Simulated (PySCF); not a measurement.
**SiCl4 (silicon tetrachloride) at 6 levels**

Wanted: a comparison of 6 runs (HF/3-21G, HF/def2-SVP, B3LYP/6-31G*, PBE0/def2-SVP, MP2/STO-3G, MP2/def2-TZVP) of SiCl4 (silicon tetrachloride). 

Program for the calculation: PySCF 2.14.0.

**What is known from experiment.**

Silicon tetrachloride is a tetrahedral molecule, described here mainly in the gas phase by values compiled in reference works, which serve for orientation rather than as fine tests. The Si–Cl bond length is 202.0 pm [5].

Photoelectron spectroscopy of the valence shell gives an adiabatic ionisation energy of 11.79 ± 0.01 eV for the 1t₁ orbital [1]. The vertical value for the same orbital is 12.12 ± 0.02 eV [1], which is 0.33 eV higher, so the two should not be interchanged in a comparison. Further vertical energies include 13.03 ± 0.03 eV for 3t₂, 15.27 ± 0.01 eV for 2t₂ and 18.10 ± 0.02 eV for 2a₁ [1].

In the core region, the Si 2p binding energy of the gas is 110.3 eV, also from photoelectron spectroscopy [7]. Spin–orbit coupling, absent from a scalar-relativistic calculation, places 2p₃/₂ roughly 0.2 eV below the weighted mean of the Si 2p level and 2p₁/₂ roughly 0.4 eV above it.

The compiled vibrational frequencies, which probably come from Raman spectra of the liquid, are 150 cm⁻¹ for the doubly degenerate bend, 221 cm⁻¹ for the triply degenerate bend and 424 cm⁻¹ for the symmetric stretch [8]. For the triply degenerate stretch the same compilation gives 608 cm⁻¹ [8], an older value that is low beside the usual gas-phase one near 620 cm⁻¹.

The enthalpy of formation of the gas from the elements is tabulated as −657.0 kJ/mol [2] and as −662.75 kJ/mol [3], a difference of 5.75 kJ/mol. An older compiled value at 298.15 K, −150 ± 1 kcal/mol [4], is about 30 to 35 kJ/mol less negative than these, well outside its stated uncertainty, and is doubtful.

The tabulated mean Si–Cl bond energy is 381 kJ/mol [6], which is low beside the mean of roughly 400 kJ/mol that follows from the first two formation enthalpies above. It is also well below the energy needed to remove the first chlorine atom from SiCl₄ and is not to be compared with a calculated first dissociation energy.

Sources

[1] a printed reference work, on photoelectron ionization energies of small inorganic molecules
[2] a printed reference work, on standard thermodynamic data of inorganic and organic substances
[3] a printed reference work, on thermochemical and exergy tables of inorganic chemicals
[4] a printed reference work, on thermodynamic tables of gaseous halides and elements
[5] a printed reference work, on bond lengths and angles of period 3 molecules
[6] a printed reference work, on properties and production of silicon halides
[7] a printed reference work, on core-level binding energies from photoelectron spectroscopy
[8] a printed reference work, on molecular constants of gaseous chlorine compounds

This is context; the session makes no direct comparison.

**1. The system as given**

The species is SiCl4 (5 atoms), meant as a singlet with charge 0. SMILES: `Cl[Si](Cl)(Cl)Cl`. The coordinates come from a PBE0-D4/def2-TZVP relaxation.

Bond lengths: Cl1–Si2 2.021 Å, Si2–Cl3 2.022 Å, Si2–Cl4 2.022 Å, Si2–Cl5 2.021 Å. Angles: Cl1–Si2–Cl3 109.5°, Cl1–Si2–Cl4 109.5°, Cl1–Si2–Cl5 109.5°, Cl3–Si2–Cl4 109.5°, Cl3–Si2–Cl5 109.5°, Cl4–Si2–Cl5 109.5°.

**2. Energy and gradient at HF/3-21G (run 1)**

File input.py:

```python
import pyscf.grad
from pyscf import gto

mol = gto.Mole()
mol.atom = '''
Cl      -0.962600      -0.087600       1.762300
Si       0.010000      -0.014700      -0.008300
Cl       1.655400      -1.185900       0.078100
Cl      -1.212100      -0.676900      -1.476100
Cl       0.559300       1.891400      -0.397500
'''
mol.spin = 0
mol.max_memory = 1860
mol.charge = 0
mol.verbose = 3
mol.basis = '3-21g'
mol.build()

calc0 = mol.RHF()
calc0.conv_tol = 1e-10
calc0.kernel()
if not calc0.converged:
    calc0 = calc0.newton().run(calc0.mo_coeff, calc0.mo_occ)

e_tot = calc0.e_tot
print('Final energy', e_tot)
grad = calc0.Gradients().kernel()
calc0.analyze()
```

Started as:

```console
$ OMP_NUM_THREADS=1 python input.py
```

The program printed:

```text
converged SCF energy = -2116.72406330744
Final energy -2116.724063307444
--------------- RHF gradients ---------------
         x                y                z
0 Cl     0.0227195094     0.0016975694    -0.0413610960
1 Si    -0.0000119459     0.0000101632     0.0000164683
2 Cl    -0.0384144101     0.0273392731    -0.0020144344
3 Cl     0.0285317596     0.0154578619     0.0342721502
4 Cl    -0.0128249130    -0.0445048677     0.0090869119
----------------------------------------------
**** MO energy ****
MO #1   energy= -104.160239550483  occ= 2
MO #2   energy= -104.159973598914  occ= 2
MO #3   energy= -104.159968639398  occ= 2
MO #4   energy= -104.1599655648    occ= 2
MO #5   energy= -68.5147286425955  occ= 2
MO #6   energy= -10.5574818683608  occ= 2
MO #7   energy= -10.5565407815853  occ= 2
MO #8   energy= -10.5565361241116  occ= 2
MO #9   energy= -10.5565321213172  occ= 2
MO #10  energy= -8.01985172704298  occ= 2
MO #11  energy= -8.01984711412693  occ= 2
MO #12  energy= -8.01984309421619  occ= 2
MO #13  energy= -8.01961135027278  occ= 2
MO #14  energy= -8.01532515872195  occ= 2
MO #15  energy= -8.0153249836319   occ= 2
MO #16  energy= -8.01532064785979  occ= 2
MO #17  energy= -8.01532025215788  occ= 2
MO #18  energy= -8.01531668692379  occ= 2
MO #19  energy= -8.01531648089783  occ= 2
MO #20  energy= -8.01498452241746  occ= 2
MO #21  energy= -8.01498451108702  occ= 2
MO #22  energy= -6.32615944616372  occ= 2
MO #23  energy= -4.42139406560217  occ= 2
MO #24  energy= -4.42139356416528  occ= 2
MO #25  energy= -4.42139330260468  occ= 2
MO #26  energy= -1.23384549236894  occ= 2
MO #27  energy= -1.16106267420673  occ= 2
MO #28  energy= -1.16105486793096  occ= 2
MO #29  energy= -1.16104895270407  occ= 2
MO #30  energy= -0.756557722803807 occ= 2
MO #31  energy= -0.627976790137816 occ= 2
MO #32  energy= -0.627972409520884 occ= 2
MO #33  energy= -0.627971575368884 occ= 2
MO #34  energy= -0.544578502188339 occ= 2
MO #35  energy= -0.544576698054139 occ= 2
MO #36  energy= -0.520154294201609 occ= 2
MO #37  energy= -0.52015066645123  occ= 2
MO #38  energy= -0.520149014368136 occ= 2
MO #39  energy= -0.502855374710461 occ= 2
MO #40  energy= -0.50285309773048  occ= 2
MO #41  energy= -0.502850099169486 occ= 2
MO #42  energy= 0.0768537879357192 occ= 0
MO #43  energy= 0.136548607979727  occ= 0
MO #44  energy= 0.136551474456543  occ= 0
MO #45  energy= 0.136566351854784  occ= 0
MO #46  energy= 0.359387757915155  occ= 0
MO #47  energy= 0.422623746355703  occ= 0
MO #48  energy= 0.422625357810538  occ= 0
MO #49  energy= 0.422626861149285  occ= 0
MO #50  energy= 0.703564935447218  occ= 0
MO #51  energy= 0.703567031798405  occ= 0
MO #52  energy= 0.719732915718007  occ= 0
MO #53  energy= 0.719736923409106  occ= 0
MO #54  energy= 0.719739010127371  occ= 0
MO #55  energy= 0.738495438878344  occ= 0
MO #56  energy= 0.860264761088138  occ= 0
MO #57  energy= 0.860265820251804  occ= 0
MO #58  energy= 0.860271063834031  occ= 0
MO #59  energy= 0.882193525308118  occ= 0
MO #60  energy= 0.882194004813144  occ= 0
MO #61  energy= 0.882200610151875  occ= 0
MO #62  energy= 0.950133101545883  occ= 0
MO #63  energy= 0.950137071373667  occ= 0
MO #64  energy= 0.950145513124202  occ= 0
MO #65  energy= 1.15155776812779   occ= 0
 ** Mulliken atomic charges  **
charge of    0Cl =     -0.23740
charge of    1Si =      0.94964
charge of    2Cl =     -0.23742
charge of    3Cl =     -0.23742
charge of    4Cl =     -0.23740
Dipole moment(X, Y, Z, Debye): -0.00005,  0.00045,  0.00007
```

Run time: 8.7 s. Hardware: 1 thread of Intel Xeon at 2.50GHz (Skylake/Cascade Lake), shared host; peak memory 0.14 GiB.

**3. Energy and gradient at HF/def2-SVP (run 2)**

File mol.xyz:

```xyz
5

Cl    -0.962600    -0.087600     1.762300
Si     0.010000    -0.014700    -0.008300
Cl     1.655400    -1.185900     0.078100
Cl    -1.212100    -0.676900    -1.476100
Cl     0.559300     1.891400    -0.397500
```

File job.py:

```python
# Cl[Si](Cl)(Cl)Cl
import pyscf.grad
from pyscf import gto

mol = gto.M(
    atom='mol.xyz',
    basis='def2-svp',
    verbose=3,
    spin=0,
    charge=0,
    max_memory=1860,
)

calc0 = mol.RHF()
calc0.conv_tol = 1e-10
calc0.kernel()
if not calc0.converged:
    calc0 = calc0.newton().run(calc0.mo_coeff, calc0.mo_occ)

etot = calc0.e_tot
print('E(%s) = %.9f' % ('HF', etot))
grad = calc0.Gradients().kernel()
dip = calc0.dip_moment()
pop, q = calc0.mulliken_pop()
```

Started as:

```console
$ OMP_NUM_THREADS=1 python job.py
```

The program printed:

```text
converged SCF energy = -2126.46729685004
E(HF) = -2126.467296850
--------------- RHF gradients ---------------
         x                y                z
0 Cl     0.0034124922     0.0002505915    -0.0062129817
1 Si    -0.0000095037     0.0000132028     0.0000131016
2 Cl    -0.0057559102     0.0040928959    -0.0002997621
3 Cl     0.0042747343     0.0023139553     0.0051379747
4 Cl    -0.0019218125    -0.0066706454     0.0013616674
----------------------------------------------
Dipole moment(X, Y, Z, Debye): -0.00010,  0.00038,  0.00013
 ** Mulliken pop  **
pop of  0 Cl 1s           1.99947
pop of  0 Cl 2s           1.99155
pop of  0 Cl 3s           1.20784
pop of  0 Cl 4s           0.74761
pop of  0 Cl 2px          1.98100
pop of  0 Cl 2py          1.98183
pop of  0 Cl 2pz          1.97907
pop of  0 Cl 3px          0.71462
pop of  0 Cl 3py          0.74384
pop of  0 Cl 3pz          0.64660
pop of  0 Cl 4px          1.11379
pop of  0 Cl 4py          1.17810
pop of  0 Cl 4pz          0.96413
pop of  0 Cl 3dxy         0.00102
pop of  0 Cl 3dyz         0.00304
pop of  0 Cl 3dz^2        0.00902
pop of  0 Cl 3dxz         0.00985
pop of  0 Cl 3dx2-y2      0.00141
pop of  1 Si 1s           1.99939
pop of  1 Si 2s           1.98979
pop of  1 Si 3s           0.95490
pop of  1 Si 4s          -0.18359
pop of  1 Si 2px          1.98042
pop of  1 Si 2py          1.98042
pop of  1 Si 2pz          1.98042
pop of  1 Si 3px          0.37136
pop of  1 Si 3py          0.37136
pop of  1 Si 3pz          0.37136
pop of  1 Si 4px          0.19080
pop of  1 Si 4py          0.19079
pop of  1 Si 4pz          0.19080
pop of  1 Si 3dxy         0.11025
pop of  1 Si 3dyz         0.08330
pop of  1 Si 3dz^2        0.10912
pop of  1 Si 3dxz         0.11558
pop of  1 Si 3dx2-y2      0.09831
pop of  2 Cl 1s           1.99947
pop of  2 Cl 2s           1.99155
pop of  2 Cl 3s           1.20784
pop of  2 Cl 4s           0.74762
pop of  2 Cl 2px          1.97945
pop of  2 Cl 2py          1.98063
pop of  2 Cl 2pz          1.98183
pop of  2 Cl 3px          0.65989
pop of  2 Cl 3py          0.70138
pop of  2 Cl 3pz          0.74377
pop of  2 Cl 4px          0.99340
pop of  2 Cl 4py          1.08470
pop of  2 Cl 4pz          1.17796
pop of  2 Cl 3dxy         0.01131
pop of  2 Cl 3dyz         0.00136
pop of  2 Cl 3dz^2        0.00412
pop of  2 Cl 3dxz         0.00273
pop of  2 Cl 3dx2-y2      0.00482
pop of  3 Cl 1s           1.99947
pop of  3 Cl 2s           1.99155
pop of  3 Cl 3s           1.20784
pop of  3 Cl 4s           0.74762
pop of  3 Cl 2px          1.98052
pop of  3 Cl 2py          1.98145
pop of  3 Cl 2pz          1.97994
pop of  3 Cl 3px          0.69760
pop of  3 Cl 3py          0.73038
pop of  3 Cl 3pz          0.67707
pop of  3 Cl 4px          1.07637
pop of  3 Cl 4py          1.14849
pop of  3 Cl 4pz          1.03119
pop of  3 Cl 3dxy         0.00323
pop of  3 Cl 3dyz         0.00436
pop of  3 Cl 3dz^2        0.00436
pop of  3 Cl 3dxz         0.00994
pop of  3 Cl 3dx2-y2      0.00245
pop of  4 Cl 1s           1.99947
pop of  4 Cl 2s           1.99155
pop of  4 Cl 3s           1.20784
pop of  4 Cl 4s           0.74761
pop of  4 Cl 2px          1.98157
pop of  4 Cl 2py          1.97863
pop of  4 Cl 2pz          1.98170
pop of  4 Cl 3px          0.73463
pop of  4 Cl 3py          0.63112
pop of  4 Cl 3pz          0.73930
pop of  4 Cl 4px          1.15784
pop of  4 Cl 4py          0.93008
pop of  4 Cl 4pz          1.16811
pop of  4 Cl 3dxy         0.00600
pop of  4 Cl 3dyz         0.00470
pop of  4 Cl 3dz^2        0.00371
pop of  4 Cl 3dxz         0.00064
pop of  4 Cl 3dx2-y2      0.00928
 ** Mulliken atomic charges  **
charge of    0Cl =     -0.27379
charge of    1Si =      1.09523
charge of    2Cl =     -0.27382
charge of    3Cl =     -0.27382
charge of    4Cl =     -0.27380
```

Run time: 19 s. Hardware: 1 thread of Intel Xeon at 2.50GHz (Skylake/Cascade Lake), shared host; peak memory 0.18 GiB.

Runs 3 to 5 aren't shown in full; the table further down has their settings and results.

**4. Energy and forces at MP2/def2-TZVP (run 6)**

File input.xyz:

```xyz
5
Cl4Si
Cl    -0.962600    -0.087600     1.762300
Si     0.010000    -0.014700    -0.008300
Cl     1.655400    -1.185900     0.078100
Cl    -1.212100    -0.676900    -1.476100
Cl     0.559300     1.891400    -0.397500
```

File run.py:

```python
from pyscf import gto, mp

mol = gto.Mole()
mol.atom = 'input.xyz'
mol.verbose = 3
mol.max_memory = 1860
mol.spin = 0
mol.basis = 'def2-tzvp'
mol.charge = 0
mol.build()

mf = mol.RHF()
mf.conv_tol = 1e-10
mf.kernel()
if not mf.converged:
    mf = mf.newton().run(mf.mo_coeff, mf.mo_occ)

pt = mp.MP2(mf, frozen=25).run()
e_tot = pt.e_tot
print(f'total energy: {e_tot:.8f} hartree')
grad = pt.nuc_grad_method().kernel()
mf.analyze()
```

Started as:

```console
$ OMP_NUM_THREADS=1 python run.py
```

The program printed:

```text
converged SCF energy = -2127.21015567195
[... 20 lines left out ...]
MO #9   energy= -10.5882024463707  occ= 2
[... 15 lines left out ...]
MO #25  energy= -4.37812807051169  occ= 2
[... 15 lines left out ...]
MO #41  energy= -0.473397346222207 occ= 2
[... 15 lines left out ...]
MO #57  energy= 0.467061022134041  occ= 0
[... 15 lines left out ...]
MO #73  energy= 0.73606604687092   occ= 0
[... 15 lines left out ...]
MO #89  energy= 1.13842424178191   occ= 0
[... 15 lines left out ...]
MO #105 energy= 1.7776562757835    occ= 0
[... 15 lines left out ...]
MO #121 energy= 2.22651308896024   occ= 0
[... 15 lines left out ...]
MO #137 energy= 2.38069549034692   occ= 0
[... 15 lines left out ...]
MO #153 energy= 2.73781541537448   occ= 0
[... 15 lines left out ...]
MO #169 energy= 10.9695676550047   occ= 0
[... 15 lines left out ...]
MO #185 energy= 25.8956038355747   occ= 0
[... 6 lines left out ...]
Dipole moment(X, Y, Z, Debye): -0.00010,  0.00033,  0.00014
```

Run time: 7.7 min. Hardware: 1 thread of Intel Xeon at 2.50GHz (Skylake/Cascade Lake), shared host; peak memory 2.5 GiB.

**5. All runs side by side**

| run | level | integration grid | frozen core orbitals | energy (Eh) | dipole moment (D) of the reference | HOMO energy (eV) | LUMO energy (eV) | wall time |
| --- | --- | --- | --- | --- | --- | --- | --- | --- |
| 1 | HF/3-21G | – | – | -2116.724063 | 0.00 | -13.68 | 2.09 | 8.7 s |
| 2 | HF/def2-SVP | – | – | -2126.467297 | 0.00 | -12.86 | 4.16 | 19 s |
| 3 | B3LYP/6-31G* (spherical functions) | 5 | – | -2130.457285 | 0.00 | -9.32 | -0.96 | 86 s |
| 4 | PBE0/def2-SVP | 5 | – | -2129.104629 | 0.00 | -9.45 | -0.21 | 51 s |
| 5 | MP2/STO-3G | – | 25 | -2104.172845 | 0.00 | -12.11 | 5.06 | 9 s |
| 6 | MP2/def2-TZVP | – | 25 | -2128.059008 | 0.00 | -12.88 | 3.55 | 7.7 min |

**6. What came out**

| quantity | value |
| --- | --- |
| run 6: total energy | -2128.05901 Eh |
| run 6: dipole moment (Hartree–Fock density) | 0.00 D |
| run 6: HOMO energy (Hartree–Fock orbitals) | -12.88 eV |
| run 6: LUMO energy (Hartree–Fock orbitals) | 3.55 eV |
| run 6: HOMO–LUMO gap (Hartree–Fock orbitals) | 16.43 eV |
| run 6: correlation energy (25 core orbitals frozen) | -848.9 mEh |
| run 6: largest force on an atom | 0.009 eV/Å |

**Reading.** Over runs 1, 2, 3, 4 the HOMO–LUMO gap runs from 8.36 eV (B3LYP/6-31G*) to 17.02 eV (HF/def2-SVP). The two ends differ in method and basis. Totals of different functionals can't be ranked against each other. In run 5 the basis is minimal, so the values are rough. All runs together took 11 min, the longest 7.7 min.
